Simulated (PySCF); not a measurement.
# SVWN5/def2-SVPD run of Cu2 (SMILES [Cu][Cu])

What is the energy change on altering one bond length of Cu2 at SVWN5/def2-SVPD? 

The results are computed with PySCF 2.14.0.

9 further runs of the same task are left out: 3 that didn't finish, 6 set aside as unsound or not needed.

**What is known from experiment.**

The values below describe the free Cu₂ molecule and are all taken from reference works. The spectroscopic constants refer to its ¹Σg⁺ ground state.

Supersonic beam spectroscopy, applied to dimers in a jet, gives a first ionisation potential of 7.894 ± 0.015 eV [2]. A second compilation lists 7.90 eV [1], the same within that uncertainty. The jet work also gives a harmonic stretching frequency of 266.1 cm⁻¹ [2]. Compiled spectroscopic data put ωe at 266.4 cm⁻¹ [6], while another value from gas-phase spectroscopy is 264.55 cm⁻¹ [3]. These three frequencies span just under 2 cm⁻¹.

Optical spectroscopy of the gas-phase dimer gives an equilibrium bond length of 2.220 Å [2]. A compiled distance of 4.19 a.u. [7] agrees with this to within 0.01 Å. Another compilation has 2.21 Å [6], slightly below the usual 2.22 Å and possibly truncated, so 2.220 Å is the better reference.

High-temperature mass spectrometry gives a dissociation energy D₀ of 2.04 eV, corrected to 0 K with partition functions [3]. Compiled bond energies of 46 kcal/mol [4] and 45 ± 2 kcal/mol [5] correspond to about 2.0 eV, and the mass-spectrometric result lies right at the upper limit of the range quoted for the latter. A well depth Dₑ calculated with fixed nuclei should be compared with D₀ only after subtracting the zero-point energy of the stretch, about 0.02 eV.

Thermochemical tables give a standard enthalpy of formation of 484.2 kJ/mol for the gaseous dimer [8]. This is measured from solid copper, so it combines the cost of vaporising two atoms with the energy regained when they bind, and is not itself a bond energy.

Sources

[1] a printed reference work, on ionic radii, ionisation potentials and electron affinities
[2] a printed reference work, on bond lengths and energies of transition metal dimers
[3] a printed reference work, on spectroscopic constants of transition-metal dimer molecules
[4] a printed reference work, on lone pairs, electronegativity and diatomic bond energies
[5] a printed reference work, on relativistic effects in heavy metal hydrides and dimers
[6] a printed reference work, on molecular orbitals and spectroscopic parameters of dimers
[7] a printed reference work, on real-space finite-difference calculations of diatomic molecules
[8] a printed reference work, on standard thermodynamic properties of inorganic substances

This is context; the session makes no direct comparison.

### 1 Starting point

The species is Cu2 (2 atoms), meant as a singlet with charge 0. SMILES: `[Cu][Cu]`. Geometry: the measured bond length.

Bond lengths: Cu1–Cu2 2.220 Å.

### 2 The energy at SVWN5/def2-SVPD

File job.py:

```python
from pyscf import gto, dft

mol = gto.M(
    atom='''
Cu   0.000000   0.000000   0.000000
Cu   0.000000   0.000000   2.219700
''',
    max_memory=1860,
    verbose=3,
    basis='def2-svpd',
    charge=0,
    spin=0,
)

myscf = dft.RKS(mol)
myscf.xc = 'svwn'
myscf.grids.level = 5
myscf.conv_tol = 1e-10
myscf.kernel()
if not myscf.converged:
    myscf = myscf.newton().run(myscf.mo_coeff, myscf.mo_occ)

e_final = myscf.e_tot
print('Final energy', e_final)
```

The run is started by

```
$ OMP_NUM_THREADS=1 python job.py
```

Log:

```text
converged SCF energy = -3275.03289547649
Final energy -3275.032895476491
```

Wall time 3.9 s (1 thread of Arm Neoverse V1, shared host); peak memory 0.21 GiB.

### 3 The distorted shape

File input.xyz:

```xyz
2

Cu     0.000000     0.000000    -1.775800
Cu     0.000000     0.000000     2.219700
```

File run.py:

```python
from pyscf import gto, dft

system = gto.M(
    atom='input.xyz',
    verbose=4,
    charge=0,
    spin=0,
    max_memory=1860,
    basis='def2-svpd',
)

calc0 = dft.RKS(system)
calc0.xc = 'svwn'
calc0.grids.level = 5
calc0.conv_tol = 1e-10
calc0.kernel()
if not calc0.converged:
    calc0 = calc0.newton().run(calc0.mo_coeff, calc0.mo_occ)

e_tot = calc0.e_tot
print('Final energy', e_tot)
```

The run is started by

```
$ OMP_NUM_THREADS=1 python run.py
```

Log:

```text
PySCF version 2.14.0

[INPUT] num. atoms = 2
[INPUT] num. electrons = 58
[INPUT] charge = 0
[INPUT] spin (= nelec alpha-beta = 2S) = 0
[INPUT] symmetry False subgroup None
[INPUT] Mole.unit = angstrom
[INPUT] Symbol           X                Y                Z      unit          X                Y                Z       unit  Magmom
[INPUT]  1 Cu     0.000000000000   0.000000000000  -1.775800000000 AA    0.000000000000   0.000000000000  -3.355775652003 Bohr   0.0
[INPUT]  2 Cu     0.000000000000   0.000000000000   2.219700000000 AA    0.000000000000   0.000000000000   4.194625078697 Bohr   0.0

nuclear repulsion = 111.384816514509
number of shells = 24
number of NR pGTOs = 152
number of NR cGTOs = 68
basis = def2-svpd
ecp = {}

[... 34 lines left out ...]
WARN: HOMO -0.0593624088058169 == LUMO -0.0593619585358179
[... 28 lines left out ...]
converged SCF energy = -3274.93462674202
Final energy -3274.934626742018
```

Run time: 3.9 s. Hardware: 1 thread of Arm Neoverse V1, shared host; peak memory 0.22 GiB.

### 4 What came out

At SVWN5/def2-SVPD:

| quantity | value |
| --- | --- |
| first shape: total energy | -3275.03290 Eh |
| first shape: dipole moment | 0.00 D |
| first shape: HOMO energy | -4.35 eV |
| first shape: LUMO energy | -2.93 eV |
| first shape: HOMO–LUMO gap | 1.42 eV |
| distorted shape: total energy | -3274.93463 Eh |
| distorted shape: dipole moment | 0.00 D |
| distorted shape: HOMO energy | -4.14 eV |
| distorted shape: LUMO energy | -3.81 eV |
| distorted shape: HOMO–LUMO gap | 0.33 eV |
| energy change with the Cu1–Cu2 bond stretched from 2.220 to 3.995 Å | 2.674 eV |

**Reading.** One bond (distorted shape) is far stretched, which a spin-restricted single reference describes badly; a broken-symmetry solution may lie lower. With the Cu1–Cu2 bond stretched from 2.220 to 3.995 Å the energy rises by 2.67 eV (62 kcal/mol). The first shape isn't relaxed at this level, so the change isn't measured from a minimum. A restricted reference can't describe the breaking bond well at this length.
